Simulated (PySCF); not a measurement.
# B3LYP/6-31G(d) (spherical functions) run of NaF (SMILES [F][Na])

Aim: the vertical singlet–triplet gap of NaF at B3LYP/6-31G* (spherical functions), from 2 runs. 

Program for the calculation: PySCF 2.14.0.

4 further runs of the same task are left out: 4 set aside as unsound or not needed. Runs told in other sessions of the task aren't counted.

**What is known from experiment.**

All values here are compiled ones from reference works and refer to the gas-phase monomer, not to the rock-salt crystal, where the Na–F distance is much longer, nor to the dimer Na₂F₂, which is also present in the vapour. They serve as general benchmarks rather than fine tests.

Structural measurements give the equilibrium Na–F distance, listed as 192.6 pm [2] and as 1.93 Å [1]; the second agrees with the first after rounding.

Vibrational spectroscopy gives a harmonic stretching wavenumber of 536 cm⁻¹ for the gas-phase molecule [7]. Another compilation has 536.1 cm⁻¹ and calls it the fundamental [2], but this too is most probably the harmonic constant. The distinction matters for a calculation, because anharmonicity places the fundamental of NaF below its harmonic wavenumber by roughly 7 cm⁻¹, far more than the last digit quoted.

Electrical measurements give the dipole moment, which is large, as expected for a strongly ionic molecule. The compiled magnitudes are 8.12 D [1] and 8.16 D [6], with a further entry of 27.22 × 10⁻³⁰ C m [2], which is equivalent to the higher of the two. The difference of 0.04 D, or about half a per cent, is probably not scatter: the lower value appears to refer to the equilibrium distance and the higher to the vibrational ground state.

Thermochemical data give the enthalpy of formation of the gas from the elements as −69.2 kcal/mol at 298.15 K [8]; this is an old compiled value. For the energy needed to break the bond, the tabulated figures are 113.9 kcal/mol [4], 114.5 kcal/mol [5] and 115 kcal/mol [3]. These three span 1.1 kcal/mol, or about one per cent of the bond energy.

Sources

[1] a printed reference work, on thermodynamic properties and molecular dipole moments tables
[2] a printed reference work, on ionic bonding in gas-phase alkali halide molecules
[3] a printed reference work, on lone pairs, electronegativity and diatomic bond energies
[4] a printed reference work, on bonding in heteronuclear diatomic molecules
[5] a printed reference work, on polar covalence and bond energies of gaseous halides
[6] a printed reference work, on bond lengths and dipole moments of small molecules
[7] a printed reference work, on vibrational frequencies versus valence and coordination number
[8] a printed reference work, on thermodynamic tables of gaseous halides and elements

This is context; the session makes no direct comparison.

### Step 1. The molecule

NaF: 2 atoms, total charge 0, spin state singlet. SMILES: `[F][Na]`. The coordinates come from a PBE0-D4/def2-TZVP relaxation.

Bond lengths: F1–Na2 1.922 Å.

### Step 2. The energy at B3LYP/6-31G(d) (spherical functions)

Input file run.py:

```python
from pyscf import gto, dft

mol = gto.Mole()
mol.atom = 'F -0.804100 0.240100 -0.422400; Na 0.833600 -0.300300 0.426500'
mol.charge = 0
mol.basis = '6-31g*'
mol.max_memory = 1860
mol.spin = 0
mol.verbose = 3
mol.build()

mf = dft.RKS(mol, xc='b3lyp')
mf.conv_tol = 1e-10
mf.grids.level = 5
mf.kernel()
if not mf.converged:
    mf = mf.newton().run(mf.mo_coeff, mf.mo_occ)

energy = mf.e_tot
print(f'total energy: {energy:.8f} hartree')
```

On the command line:

```
$ OMP_NUM_THREADS=1 python run.py
```

Output:

```text
converged SCF energy = -262.156247790903
total energy: -262.15624779 hartree
```

Run time: 2.3 s. Hardware: 1 thread of Arm Neoverse V1, shared host; peak memory 0.2 GiB.

### Step 3. The triplet at the same level

Input file run.py:

```python
from pyscf import gto, dft

mol = gto.M(
    atom='''
F   -0.804100   0.240100  -0.422400
Na   0.833600  -0.300300   0.426500
''',
    max_memory=1860,
    charge=0,
    basis='6-31g*',
    verbose=3,
    spin=2,
)

mf = dft.UKS(mol)
mf.xc = 'b3lyp'
mf.conv_tol = 1e-10
mf.grids.level = 5
mf.kernel()
if not mf.converged:
    mf = mf.newton().run(mf.mo_coeff, mf.mo_occ)

e_tot = mf.e_tot
print('Final energy', e_tot)
```

On the command line:

```
$ OMP_NUM_THREADS=1 python run.py
```

Output:

```text
WARN: HOMO -0.090352097569609 >= LUMO -0.509679295516059

WARN: HOMO -0.117033543803502 >= LUMO -0.347384324397556

WARN: HOMO -0.11553002683743 >= LUMO -0.335056256866176

WARN: HOMO -0.1154531907878 >= LUMO -0.337257126312219

WARN: HOMO -0.115391435375092 >= LUMO -0.336669005619687

WARN: HOMO -0.115400426641744 >= LUMO -0.336682775674233

WARN: HOMO -0.115401266176868 >= LUMO -0.336679369104212

WARN: HOMO -0.115401727888364 >= LUMO -0.336680164941121

WARN: HOMO -0.115401744521776 >= LUMO -0.336680286448796

converged SCF energy = -261.98023100394  <S^2> = 2.0011424  2S+1 = 3.0007615
Final energy -261.9802310039396
```

It took 3.3 s on 1 thread of Arm Neoverse V1, shared host; peak memory 0.21 GiB.

### Step 4. Outcome

Level: B3LYP/6-31G* (spherical functions).

| quantity | value |
| --- | --- |
| singlet: total energy | -262.15625 Eh |
| singlet: dipole moment | 7.04 D |
| singlet: HOMO energy | -5.77 eV |
| singlet: LUMO energy | -1.81 eV |
| singlet: HOMO–LUMO gap | 3.96 eV |
| triplet: total energy | -261.98023 Eh |
| triplet: dipole moment | 2.02 D |
| triplet: HOMO energy (highest over α and β) | -3.14 eV |
| triplet: ⟨S²⟩ | 2.001 |
| vertical energy of the triplet above the singlet | 4.790 eV |

What this shows: At this shape the triplet lies 4.79 eV (110 kcal/mol) above the singlet.
